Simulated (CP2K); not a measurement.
# HF/cc-pVDZ run of SiCl4 (silicon tetrachloride)

Aim: the vertical ionisation energy of SiCl4 (silicon tetrachloride) at HF/cc-pVDZ, from 2 runs. 

The calculation is run with CP2K 2026.2.

1 further run of the same task is left out (it didn't finish).

**What is known from experiment.**

Silicon tetrachloride is a tetrahedral molecule, described here mainly in the gas phase by values compiled in reference works, which serve for orientation rather than as fine tests. The Si–Cl bond length is 202.0 pm [5].

Photoelectron spectroscopy of the valence shell gives an adiabatic ionisation energy of 11.79 ± 0.01 eV for the 1t₁ orbital [1]. The vertical value for the same orbital is 12.12 ± 0.02 eV [1], which is 0.33 eV higher, so the two should not be interchanged in a comparison. Further vertical energies include 13.03 ± 0.03 eV for 3t₂, 15.27 ± 0.01 eV for 2t₂ and 18.10 ± 0.02 eV for 2a₁ [1].

In the core region, the Si 2p binding energy of the gas is 110.3 eV, also from photoelectron spectroscopy [7]. Spin–orbit coupling, absent from a scalar-relativistic calculation, places 2p₃/₂ roughly 0.2 eV below the weighted mean of the Si 2p level and 2p₁/₂ roughly 0.4 eV above it.

The compiled vibrational frequencies, which probably come from Raman spectra of the liquid, are 150 cm⁻¹ for the doubly degenerate bend, 221 cm⁻¹ for the triply degenerate bend and 424 cm⁻¹ for the symmetric stretch [8]. For the triply degenerate stretch the same compilation gives 608 cm⁻¹ [8], an older value that is low beside the usual gas-phase one near 620 cm⁻¹.

The enthalpy of formation of the gas from the elements is tabulated as −657.0 kJ/mol [2] and as −662.75 kJ/mol [3], a difference of 5.75 kJ/mol. An older compiled value at 298.15 K, −150 ± 1 kcal/mol [4], is about 30 to 35 kJ/mol less negative than these, well outside its stated uncertainty, and is doubtful.

The tabulated mean Si–Cl bond energy is 381 kJ/mol [6], which is low beside the mean of roughly 400 kJ/mol that follows from the first two formation enthalpies above. It is also well below the energy needed to remove the first chlorine atom from SiCl₄ and is not to be compared with a calculated first dissociation energy.

Sources

[1] a printed reference work, on photoelectron ionization energies of small inorganic molecules
[2] a printed reference work, on standard thermodynamic data of inorganic and organic substances
[3] a printed reference work, on thermochemical and exergy tables of inorganic chemicals
[4] a printed reference work, on thermodynamic tables of gaseous halides and elements
[5] a printed reference work, on bond lengths and angles of period 3 molecules
[6] a printed reference work, on properties and production of silicon halides
[7] a printed reference work, on core-level binding energies from photoelectron spectroscopy
[8] a printed reference work, on molecular constants of gaseous chlorine compounds

The runs below aren't set against these values.

## Step 1: Starting point

SiCl4 has 5 atoms, charge 0, and is taken as a singlet. As SMILES, `Cl[Si](Cl)(Cl)Cl`. Geometry: relaxed at PBE0-D4/def2-TZVP.

Bond lengths: Cl1–Si2 2.021 Å, Si2–Cl3 2.022 Å, Si2–Cl4 2.022 Å, Si2–Cl5 2.021 Å. Angles: Cl1–Si2–Cl3 109.5°, Cl1–Si2–Cl4 109.5°, Cl1–Si2–Cl5 109.5°, Cl3–Si2–Cl4 109.5°, Cl3–Si2–Cl5 109.5°, Cl4–Si2–Cl5 109.5°.

## Step 2: A single-point energy at HF/cc-pVDZ

File calc.inp:

```
&FORCE_EVAL
  METHOD QUICKSTEP
  &DFT
    BASIS_SET_FILE_NAME ./cc_pvdz.basis
    POTENTIAL_FILE_NAME POTENTIAL
    &QS
      METHOD GAPW
      EPS_DEFAULT 1.0E-10
    &END QS
    &MGRID
      CUTOFF 280
      REL_CUTOFF 50
      NGRIDS 4
    &END MGRID
    &POISSON
      PERIODIC NONE
      POISSON_SOLVER MULTIPOLE
    &END POISSON
    &SCF
      SCF_GUESS ATOMIC
      EPS_SCF 1.0E-07
      MAX_SCF 150
      ADDED_MOS 5
      &DIAGONALIZATION
        ALGORITHM STANDARD
      &END DIAGONALIZATION
      &MIXING
        METHOD DIRECT_P_MIXING
        ALPHA 0.4
      &END MIXING
    &END SCF
    &XC
      &XC_FUNCTIONAL NONE
      &END XC_FUNCTIONAL
      &HF
        FRACTION 1
        &SCREENING
          EPS_SCHWARZ 1.0E-10
        &END SCREENING
        &MEMORY
          MAX_MEMORY 1050
        &END MEMORY
      &END HF
    &END XC
    &PRINT
      &MOMENTS
        PERIODIC F
        REFERENCE COM
        MAX_MOMENT 1
      &END MOMENTS
      &MO ON
        ENERGIES T
        OCCUPATION_NUMBERS T
        NDIGITS 6
        &EACH
          QS_SCF 0
        &END EACH
        ADD_LAST NUMERIC
      &END MO
      &LOWDIN ON
      &END LOWDIN
      &HIRSHFELD OFF
      &END HIRSHFELD
    &END PRINT
  &END DFT
  &SUBSYS
    &CELL
      ABC 9.9 10.1 10.2
      PERIODIC NONE
    &END CELL
    &COORD
      Cl     3.765750     4.609650     6.719200
      Si     4.738350     4.682550     4.948600
      Cl     6.383750     3.511350     5.035000
      Cl     3.516250     4.020350     3.480800
      Cl     5.287650     6.588650     4.559400
    &END COORD
    &KIND Cl
      BASIS_SET cc-pVDZ
      POTENTIAL ALL
      LEBEDEV_GRID 194
      RADIAL_GRID 100
    &END KIND
    &KIND Si
      BASIS_SET cc-pVDZ
      POTENTIAL ALL
      LEBEDEV_GRID 194
      RADIAL_GRID 100
    &END KIND
  &END SUBSYS
&END FORCE_EVAL

&GLOBAL
  PROJECT_NAME calc
  RUN_TYPE ENERGY
  PRINT_LEVEL MEDIUM
&END GLOBAL
```

On the command line:

```sh
$ OMP_NUM_THREADS=1 cp2k.psmp calc.inp > calc.out
```

Standard output:

```text
CP2K| version string:                                       CP2K version 2026.2
[...]
 GLOBAL| Method name                                                        CP2K
[...]
 GLOBAL| Run type                                                         ENERGY
[...]
 DFT| Spin restricted Kohn-Sham (RKS) calculation                            RKS
 DFT| Multiplicity                                                             1
[...]
 DFT| Charge                                                                   0
[...]
 QS| Method:                                                                GAPW
[...]
 QS| Density cutoff [a.u.]:                                                140.0
[...]
 QS| Relative density cutoff [a.u.]:                                        25.0
[...]
                             - Atoms:                                          5
[...]
                             - Spherical basis functions:                     90
[...]
 Number of electrons:                                                         82
[...]
     1 P_Mix/Diag. 0.40E+00   27.4     1.01598485     -2127.9473598373 -2.13E+03
[...]
    16 DIIS/Diag.  0.11E-07    0.3     0.00000004     -2127.1500977579 -4.55E-13
  *** SCF run converged in    16 steps ***
[...]
  Overlap energy of the core charge distribution:               0.00000005303641
  Self energy of the core charge distribution:               -921.03011283156457
  Core Hamiltonian energy:                                  -1224.62677163650233
  Hartree energy:                                             147.43802936125149
  Exchange-correlation energy:                                  0.00000000000000
  Hartree-Fock Exchange energy:                              -130.82955111001760
[...]
                     Mulliken Population Analysis
 #  Atom  Element  Kind  Atomic population                           Net charge
       1     Cl       1         17.217709                             -0.217709
       2     Si       2         13.128579                              0.871421
       3     Cl       1         17.218011                             -0.218011
       4     Cl       1         17.218505                             -0.218505
       5     Cl       1         17.217196                             -0.217196
 # Total charge                             82.000000                 -0.000000
[...]
  Dipole moment [Debye]
    X=  0.4686634E-02 Y=  0.1187948E-01 Z=  0.5576958E-02  Total=      0.0139352
 ENERGY| Total FORCE_EVAL ( QS ) energy [hartree]          -2127.150097757914864
[...]
```

Wall time 34 s (1 thread of Intel Xeon Platinum 8488C (Sapphire Rapids), shared host); peak memory 0.6 GiB.

## Step 3: The doublet cation

File calc.inp:

```
&GLOBAL
  PROJECT calc
  RUN_TYPE ENERGY
  PRINT_LEVEL MEDIUM
&END GLOBAL

&FORCE_EVAL
  METHOD Quickstep
  &DFT
    BASIS_SET_FILE_NAME ./cc_pvdz.basis
    POTENTIAL_FILE_NAME POTENTIAL
    CHARGE 1
    MULTIPLICITY 2
    SPIN_POLARIZED T
    &QS
      METHOD GAPW
      EPS_DEFAULT 1.0E-10
    &END QS
    &MGRID
      CUTOFF 280
      REL_CUTOFF 50
      NGRIDS 4
    &END MGRID
    &POISSON
      PERIODIC NONE
      POISSON_SOLVER MULTIPOLE
    &END POISSON
    &SCF
      SCF_GUESS ATOMIC
      EPS_SCF 1.0E-06
      MAX_SCF 40
      &OT
        MINIMIZER DIIS
        PRECONDITIONER FULL_ALL
      &END OT
      &OUTER_SCF
        EPS_SCF 1.0E-06
        MAX_SCF 10
      &END OUTER_SCF
    &END SCF
    &XC
      &XC_FUNCTIONAL NONE
      &END XC_FUNCTIONAL
      &HF
        FRACTION 1
        &SCREENING
          EPS_SCHWARZ 1.0E-10
        &END SCREENING
        &MEMORY
          MAX_MEMORY 1050
        &END MEMORY
      &END HF
    &END XC
    &PRINT
      &MOMENTS
        PERIODIC F
        REFERENCE COM
        MAX_MOMENT 1
      &END MOMENTS
      &MO_CUBES
        NLUMO 5
        NHOMO -1
        WRITE_CUBE F
      &END MO_CUBES
      &LOWDIN ON
      &END LOWDIN
      &HIRSHFELD OFF
      &END HIRSHFELD
    &END PRINT
  &END DFT
  &SUBSYS
    &CELL
      ABC 9.9 10.1 10.2
      PERIODIC NONE
    &END CELL
    &COORD
      Cl    -0.962600    -0.087600     1.762300
      Si     0.010000    -0.014700    -0.008300
      Cl     1.655400    -1.185900     0.078100
      Cl    -1.212100    -0.676900    -1.476100
      Cl     0.559300     1.891400    -0.397500
    &END COORD
    &TOPOLOGY
      &CENTER_COORDINATES
      &END CENTER_COORDINATES
    &END TOPOLOGY
    &KIND Cl
      BASIS_SET cc-pVDZ
      POTENTIAL ALL
      LEBEDEV_GRID 194
      RADIAL_GRID 100
    &END KIND
    &KIND Si
      BASIS_SET cc-pVDZ
      POTENTIAL ALL
      LEBEDEV_GRID 194
      RADIAL_GRID 100
    &END KIND
  &END SUBSYS
&END FORCE_EVAL
```

On the command line:

```sh
$ OMP_NUM_THREADS=1 cp2k.psmp calc.inp > calc.out
```

Standard output:

```text
CP2K| version string:                                       CP2K version 2026.2
[...]
 GLOBAL| Method name                                                        CP2K
[...]
 GLOBAL| Run type                                                         ENERGY
[...]
 DFT| Spin unrestricted (spin-polarized) Kohn-Sham calculation               UKS
 DFT| Multiplicity                                                             2
[...]
 DFT| Charge                                                                   1
[...]
 QS| Method:                                                                GAPW
[...]
 QS| Density cutoff [a.u.]:                                                140.0
[...]
 QS| Relative density cutoff [a.u.]:                                        25.0
[...]
                             - Atoms:                                          5
[...]
                             - Spherical basis functions:                     90
[...]
 Number of electrons:                                                         41
[...]
     1 OT DIIS     0.15E+00   25.9     0.17025495     -2073.7194854692 -2.07E+03
[...]
    33 OT DIIS     0.15E+00    0.5     0.00000089     -2126.7208003220 -4.31E-08
  *** SCF run converged in    33 steps ***
[...]
  Overlap energy of the core charge distribution:               0.00000005303641
  Self energy of the core charge distribution:               -921.03011283156457
  Core Hamiltonian energy:                                  -1224.92143373094336
  Hartree energy:                                             147.80694785881602
  Exchange-correlation energy:                                  0.00000000000000
  Hartree-Fock Exchange energy:                              -130.49954840653231
[...]
                     Mulliken Population Analysis
 #  Atom  Element  Kind  Atomic population (alpha,beta) Net charge  Spin moment
       1     Cl       1         8.547149     8.548362    -0.095511    -0.001213
       2     Si       2         6.576536     6.650607     0.772858    -0.074071
       3     Cl       1         8.748035     7.778177     0.473788     0.969859
       4     Cl       1         8.562594     8.514541    -0.077135     0.048053
       5     Cl       1         8.565686     8.508314    -0.074000     0.057372
 # Total charge and spin       41.000000    40.000000     1.000000     1.000000
[...]
  Dipole moment [Debye]
    X=  0.4425497E+01 Y= -0.3009092E+01 Z=  0.2049272E-01  Total=      5.3516423
[...]
 HOMO - LUMO gap [eV] :    7.325902
 ENERGY| Total FORCE_EVAL ( QS ) energy [hartree]          -2126.720800321959359
[...]
```

Wall time 66 s (1 thread of Intel Xeon Platinum 8488C (Sapphire Rapids), shared host); peak memory 0.63 GiB.

## Step 4: Summary of results

Level: HF/cc-pVDZ.

| quantity | value |
| --- | --- |
| singlet SiCl4: total energy | -2127.15010 Eh |
| singlet SiCl4: dipole moment | 0.01 D |
| singlet SiCl4: HOMO energy | -12.86 eV |
| singlet SiCl4: LUMO energy | 3.63 eV |
| singlet SiCl4: HOMO–LUMO gap | 16.49 eV |
| doublet cation: total energy | -2126.72080 Eh |
| doublet cation: HOMO energy (highest over α and β) | -17.50 eV |
| doublet cation: LUMO energy (lowest over α and β) | -10.17 eV |
| doublet cation: ⟨S²⟩ | 0.760 |
| vertical ionisation energy (to the doublet cation) | 11.682 eV |

The vertical ionisation energy comes to 11.68 eV (1127 kJ/mol). The negative HOMO energy of the first species, 12.86 eV, lies 1.18 eV above that difference.
